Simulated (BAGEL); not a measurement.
# SiH4 (silane): NEVPT2(8,8)/cc-pVTZ (density fitting with cc-pvqz-jkfit)

Aim: the vertical singlet–triplet gap of SiH4 (silane) at NEVPT2(8,8)/cc-pVTZ (density fitting with cc-pvqz-jkfit), from 2 runs. 

Program for the calculation: BAGEL 1.2.2.

2 further runs of the same task are left out: 2 set aside as unsound or not needed. Runs told in other sessions of the task aren't counted.

**Experimental background.**

All values here are for the gas-phase molecule and come from reference works, so they suit general comparison rather than fine tests. The Si–H bond length is given as 1.480 ± 0.005 Å [3], with 1.479 Å [1] and 1.481 Å [2] beside it.

The vibrational fundamentals include the symmetric stretch ν₁ (a₁) at 2187.0 cm⁻¹, the antisymmetric stretch ν₃ (t₂) at 2190.6 cm⁻¹ and the bend ν₄ (t₂) at 914.2 cm⁻¹ [7]. Anharmonicity puts the observed stretches roughly 80 cm⁻¹ below harmonic frequencies, far more than the gap between the two.

The standard enthalpy of formation of the gas is 34.3 kJ/mol [4]; another compilation gives 8.2 kcal/mol at 298.15 K [6], which is the same value within rounding. Relative to a static reaction energy from solid silicon and H₂, zero-point motion raises the enthalpy by about 20 kJ/mol, and thermal terms at room temperature lower it by about 10 kJ/mol.

The first ionisation energy is 11.00 ± 0.02 eV [10]. This corresponds to the adiabatic threshold; vertical ionisation lies more than 1 eV higher, because the cation distorts strongly from the tetrahedral shape.

For the Si 2p core level, Rydberg series limits in soft X-ray absorption lie at 107.2 eV (2p₃/₂) and 107.8 eV (2p₁/₂) [9]. The difference of 0.6 eV is the spin-orbit splitting. Photoelectron spectroscopy gives a Si 2p binding energy of 107.1 eV [12], slightly below both limits.

Gas-kinetic measurements give Arrhenius activation energies for hydrogen abstraction. For attack by CF₃ they are 4.9 kcal/mol with SiH₄ and 6.0 kcal/mol with SiD₄; for CH₃ they are 6.9 and 8.2 kcal/mol [8]. Deuteration thus raises the activation energy by 1.1 and 1.3 kcal/mol, in the direction expected from the lower zero-point energy of the Si–D bond. These are fitted rate parameters, not classical barrier heights.

The remaining values are less secure. The bend ν₂ (e) is listed at 974.6 cm⁻¹ [7], a little above the usual value of about 970 cm⁻¹. Stretching frequencies of 2180 cm⁻¹ (symmetric) and 2183 cm⁻¹ (antisymmetric) [1] are old and several cm⁻¹ too low. A formation enthalpy of 30.54 kJ/mol [5] is likewise an older figure, below the now usual 34 kJ/mol. The average dipole polarizability of 5.44 × 10⁻²⁴ cm³ [11] is unusually high, the usual value being about 4.8 × 10⁻²⁴ cm³.

Sources

[1] a printed reference work, on XH stretching frequencies of simple hydrides
[2] a printed reference work, on equilibrium geometries of small hydride molecules
[3] a printed reference work, on bond lengths and angles of inorganic molecules
[4] a printed reference work, on standard thermodynamic data of inorganic substances
[5] a printed reference work, on standard thermochemical data of inorganic and organic substances
[6] a printed reference work, on standard thermochemical properties of inorganic compounds
[7] a printed reference work, on vibrational frequencies of small polyatomic molecules
[8] a printed reference work, on gas-phase hydrogen abstraction by radicals from silanes
[9] a printed reference work, on synchrotron absorption and photoionization spectroscopy of molecules
[10] a printed reference work, on ionisation energies of gas-phase atoms and small molecules
[11] a printed reference work, on average electric dipole polarizabilities of molecules
[12] a printed reference work, on core-level binding energies from photoelectron spectroscopy

This is context; the session makes no direct comparison.

## (1) Starting point

SiH4 has 5 atoms, charge 0, and is taken as a singlet. SMILES: `[SiH4]`. The shape is that of a PBE0-D4/def2-TZVP optimisation.

Bond lengths: Si1–H2 1.485 Å, Si1–H3 1.485 Å, Si1–H4 1.485 Å, Si1–H5 1.485 Å. Angles: H2–Si1–H3 109.5°, H2–Si1–H4 109.5°, H2–Si1–H5 109.5°, H3–Si1–H4 109.5°, H3–Si1–H5 109.5°, H4–Si1–H5 109.5°.

## (2) The energy at NEVPT2(8,8)/cc-pVTZ (density fitting with cc-pvqz-jkfit)

File input.json:

```json
{ "bagel": [

{
  "title": "molecule",
  "basis": "cc-pvtz.json",
  "df_basis": "cc-pvqz-jkfit",
  "angstrom": true,
  "geometry": [
    { "atom": "Si", "xyz": [    0.000000,    0.000000,   -0.000100 ] },
    { "atom": "H", "xyz": [    0.967600,   -0.688400,    0.890900 ] },
    { "atom": "H", "xyz": [   -1.331000,    0.044900,    0.656000 ] },
    { "atom": "H", "xyz": [   -0.105100,   -0.740300,   -1.282600 ] },
    { "atom": "H", "xyz": [    0.468500,    1.383800,   -0.264200 ] }
  ]
},
{
  "title": "hf"
},
{
  "title": "nevpt2",
  "nstate": 1,
  "nact": 8,
  "nclosed": 5,
  "maxiter": 200,
  "natocc": true,
  "ncore": 5
},
{
  "title": "print",
  "file": "orbitals.molden",
  "orbitals": true
}

]}
```

The basis set cc-pVTZ is read from a file made from the Basis Set Exchange's data (not shown).

Started as:

```console
$ BAGEL_NUM_THREADS=1 BAGEL input.json > input.out
```

What it wrote:

```text
* using 1 threads per process

  ===============================================================
  ===============================================================

  *** Geometry ***

  { "atom" : "Si", "xyz" : [      0.000000,      0.000000,     -0.000189 ] },
  { "atom" : "H", "xyz" : [      1.828499,     -1.300887,      1.683557 ] },
  { "atom" : "H", "xyz" : [     -2.515225,      0.084849,      1.239660 ] },
  { "atom" : "H", "xyz" : [     -0.198610,     -1.398964,     -2.423763 ] },
  { "atom" : "H", "xyz" : [      0.885337,      2.615003,     -0.499266 ] },

  Number of auxiliary basis functions:      352

  Since a DF basis is specified, we compute 2- and 3-index integrals:
    o Being stored without compression. Storage requirement is 0.023 GB

  Number of basis functions:       90
  Number of electrons      :       18

    * METHOD: MOLECULE                             0.12

  *** RHF ***

  === Nuclear Repulsion ===
    21.2705882698

      * DIIS with orbital gradients will be used.

  === RHF iteration (cc-pvtz.json) ===
      0       -291.21886345          0.01009102           0.02
      1       -291.25623037          0.00323199           0.02
      2       -291.26043275          0.00034306           0.02
      3       -291.26049136          0.00008166           0.02
      4       -291.26049455          0.00000914           0.02
      5       -291.26049459          0.00000122           0.02
      6       -291.26049459          0.00000016           0.02
      7       -291.26049459          0.00000001           0.02
      8       -291.26049459          0.00000000           0.02
    * SCF iteration converged.

    * Permanent dipole moment:
           (    0.000002,     0.000010,     0.000241) a.u.

    * METHOD: HF                                   0.27

    * freezing 5 orbitals
  ---------------------------
      CASSCF calculation
  ---------------------------

    * nstate   :      1
    * nclosed  :      5
    * nact     :      8
    * nvirt    :     77
  === CASSCF iteration (cc-pvtz.json) ===

    * Using the second-order algorithm

      0  0      -291.26801812     7.09e-04      0.06

      1  0      -291.29570744     2.31e-03      0.22

      2  0      -291.31223492     6.81e-04      0.22

      3  0      -291.31532990     5.43e-04      0.22

      4  0      -291.31601169     4.42e-04      0.22

      5  0      -291.31619207     2.56e-04      0.22

      6  0      -291.31623613     1.31e-04      0.22

      7  0      -291.31624617     6.29e-05      0.21

      8  0      -291.31624837     2.95e-05      0.21

      9  0      -291.31624885     1.37e-05      0.22

     10  0      -291.31624895     6.33e-06      0.21

     11  0      -291.31624897     2.92e-06      0.22

     12  0      -291.31624898     1.34e-06      0.22

     13  0      -291.31624898     6.19e-07      0.23

     14  0      -291.31624898     2.85e-07      0.22

     15  0      -291.31624898     1.31e-07      0.22

     16  0      -291.31624898     6.05e-08      0.21

     17  0      -291.31624898     2.78e-08      0.19

     18  0      -291.31624898     1.28e-08      0.19

     19  0      -291.31624898     5.89e-09      0.19

    * Second-order optimization converged. *

     guess   0:   closed 1111....             open ........

  === FCI iteration ===

      0  0      -291.25982904     4.09e-03      0.00
      1  0      -291.31418721     1.03e-03      0.00
      2  0      -291.31618354     2.01e-04      0.00
      3  0      -291.31624697     3.68e-05      0.00
      4  0      -291.31624892     5.88e-06      0.00
      5  0      -291.31624898     1.13e-06      0.00
      6  0      -291.31624898     2.84e-07      0.00
      7  0      -291.31624898     5.87e-08      0.00
      8  0      -291.31624898     1.41e-08      0.00
      9  0      -291.31624898     3.32e-09      0.00
     10  0      -291.31624898     5.32e-10      0.00
     11  0      -291.31624898     1.23e-10      0.00
     12  0 *    -291.31624898     2.21e-11      0.00

     * ci vector, state   0, <S^2> = 0.0000
       2222....     0.9805457582
       2.22...2    -0.0563032259
       222...2.    -0.0539016435
       22.2.2..    -0.0506330114

  === DF-NEVPT2 calculation ===

    * 3-index integral transformation done
    * assembly done

      NEVPT2 correlation energy:   -0.0831480230      0.07

          (+0)      0.0000000000
          (+0)'     0.0000000000
          (+1)      0.0000000000
          (+1)'     0.0000000000
          (+2)      0.0000000000
          (-1)      0.0000000000
          (-1)'    -0.0205074125
          (-2)     -0.0626406105

      NEVPT2 total energy:       -291.3993970006

    * METHOD: NEVPT2                              12.35

    * METHOD: PRINT                                0.02

  ===============================================================
```

Wall time 13 s (1 thread of Arm Neoverse V1, shared host); peak memory 0.56 GiB.

## (3) The triplet

File nevpt2.json:

```json
{ "bagel" : [

{
  "title" : "molecule",
  "basis" : "cc-pvtz.json",
  "df_basis" : "cc-pvqz-jkfit",
  "angstrom" : true,
  "geometry" : [
    { "atom" : "Si", "xyz" : [       0.000000,       0.000000,      -0.000100 ] },
    { "atom" : "H", "xyz" : [       0.967600,      -0.688400,       0.890900 ] },
    { "atom" : "H", "xyz" : [      -1.331000,       0.044900,       0.656000 ] },
    { "atom" : "H", "xyz" : [      -0.105100,      -0.740300,      -1.282600 ] },
    { "atom" : "H", "xyz" : [       0.468500,       1.383800,      -0.264200 ] }
  ]
},

{ "title" : "hf" },

{ "title" : "casscf", "nstate" : 1, "nact" : 8, "nclosed" : 5, "nspin" : 2, "maxiter" : 200, "natocc" : true },

{ "title" : "nevpt2", "nstate" : 1, "nact" : 8, "nclosed" : 5, "nspin" : 2, "maxiter" : 200, "natocc" : true, "ncore" : 5 },

{ "title" : "print", "file" : "orbitals.molden", "orbitals" : true }

]}
```

The basis set cc-pVTZ is read from a file made from the Basis Set Exchange's data (not shown).

Started as:

```console
$ BAGEL_NUM_THREADS=1 BAGEL nevpt2.json > nevpt2.out
```

What it wrote:

```text
* using 1 threads per process

  ===============================================================
  ===============================================================

  *** Geometry ***

  { "atom" : "Si", "xyz" : [      0.000000,      0.000000,     -0.000189 ] },
  { "atom" : "H", "xyz" : [      1.828499,     -1.300887,      1.683557 ] },
  { "atom" : "H", "xyz" : [     -2.515225,      0.084849,      1.239660 ] },
  { "atom" : "H", "xyz" : [     -0.198610,     -1.398964,     -2.423763 ] },
  { "atom" : "H", "xyz" : [      0.885337,      2.615003,     -0.499266 ] },

  Number of auxiliary basis functions:      352

  Since a DF basis is specified, we compute 2- and 3-index integrals:
    o Being stored without compression. Storage requirement is 0.023 GB

  Number of basis functions:       90
  Number of electrons      :       18

    * METHOD: MOLECULE                             0.12

  *** RHF ***

  === Nuclear Repulsion ===
    21.2705882698

      * DIIS with orbital gradients will be used.

  === RHF iteration (cc-pvtz.json) ===
      0       -291.21886345          0.01009102           0.02
      1       -291.25623037          0.00323199           0.02
      2       -291.26043275          0.00034306           0.02
      3       -291.26049136          0.00008166           0.02
      4       -291.26049455          0.00000914           0.02
      5       -291.26049459          0.00000122           0.02
      6       -291.26049459          0.00000016           0.02
      7       -291.26049459          0.00000001           0.02
      8       -291.26049459          0.00000000           0.02
    * SCF iteration converged.

    * Permanent dipole moment:
           (    0.000002,     0.000010,     0.000241) a.u.

    * METHOD: HF                                   0.25

  ---------------------------
      CASSCF calculation
  ---------------------------

    * nstate   :      1
    * nclosed  :      5
    * nact     :      8
    * nvirt    :     77
  === CASSCF iteration (cc-pvtz.json) ===

    * Using the second-order algorithm

      0  0      -290.90181873     7.53e-03      0.29

      1  0      -290.94916934     4.29e-03      0.23

      2  0      -290.97323965     2.92e-03      0.21

      3  0      -290.98564371     1.10e-03      0.21

      4  0      -290.98811536     6.02e-04      0.22

      5  0      -290.98851857     3.73e-04      0.23

      6  0      -290.98861046     2.38e-04      0.24

      7  0      -290.98864182     1.70e-04      0.25

      8  0      -290.98865712     1.34e-04      0.24

      9  0      -290.98866649     1.12e-04      0.25

     10  0      -290.98867299     9.62e-05      0.25

     11  0      -290.98867785     8.46e-05      0.26

     12  0      -290.98868162     7.52e-05      0.25

     13  0      -290.98868461     6.72e-05      0.25
[... 151 lines of this table left out ...]
     89  0      -290.98869693     1.85e-08      0.21

     90  0      -290.98869693     1.66e-08      0.21

     91  0      -290.98869693     1.49e-08      0.21

     92  0      -290.98869693     1.34e-08      0.21

     93  0      -290.98869693     1.20e-08      0.20

     94  0      -290.98869693     1.08e-08      0.20

     95  0      -290.98869693     9.71e-09      0.19

    * Second-order optimization converged. *

     guess   0:   closed 111.....             open ...11...

  === FCI iteration ===

      0  0      -290.93376068     4.45e-03      0.00
      1  0      -290.98490595     1.33e-03      0.00
      2  0      -290.98827796     4.27e-04      0.00
      3  0      -290.98863375     1.34e-04      0.00
      4  0      -290.98868306     6.62e-05      0.00
      5  0      -290.98869463     2.95e-05      0.00
      6  0      -290.98869664     1.11e-05      0.00
      7  0      -290.98869691     3.70e-06      0.00
      8  0      -290.98869693     8.43e-07      0.00
      9  0      -290.98869693     2.91e-07      0.00
     10  0      -290.98869693     1.16e-07      0.00
     11  0      -290.98869693     3.89e-08      0.00
     12  0      -290.98869693     1.49e-08      0.00
     13  0      -290.98869693     6.64e-09      0.00
     14  0      -290.98869693     4.45e-09      0.00
     15  0      -290.98869693     2.40e-09      0.00
     16  0      -290.98869693     1.04e-09      0.00
     17  0      -290.98869693     4.41e-10      0.00
     18  0      -290.98869693     1.66e-10      0.00
     19  0 *    -290.98869693     5.13e-11      0.00

     * ci vector, state   0, <S^2> = 2.0000
       222aa...    -0.9734282972
       a222.a..     0.0738351014
       22.aa.2.     0.0609257711
       2.2aa..2     0.0609002653

    * METHOD: CASSCF                              23.90

    * freezing 5 orbitals

  === DF-NEVPT2 calculation ===

    * 3-index integral transformation done
    * assembly done

      NEVPT2 correlation energy:   -0.0859144650      0.07

          (+0)      0.0000000000
          (+0)'     0.0000000000
          (+1)      0.0000000000
          (+1)'     0.0000000000
          (+2)      0.0000000000
          (-1)      0.0000000000
          (-1)'    -0.0305488022
          (-2)     -0.0553656628

      NEVPT2 total energy:       -291.0746113968

    * METHOD: NEVPT2                               7.54

    * METHOD: PRINT                                0.02

  ===============================================================
```

Wall time 32 s (1 thread of Arm Neoverse V1, shared host); peak memory 0.53 GiB.

## (4) What came out

At NEVPT2(8,8)/cc-pVTZ (density fitting with cc-pvqz-jkfit), 5 core orbitals frozen:

| quantity | value |
| --- | --- |
| singlet: total energy | -291.39940 Eh |
| triplet: total energy | -291.07461 Eh |
| vertical energy of the triplet above the singlet | 8.838 eV |

What this shows: At this shape the triplet lies 8.84 eV (853 kJ/mol) above the singlet.
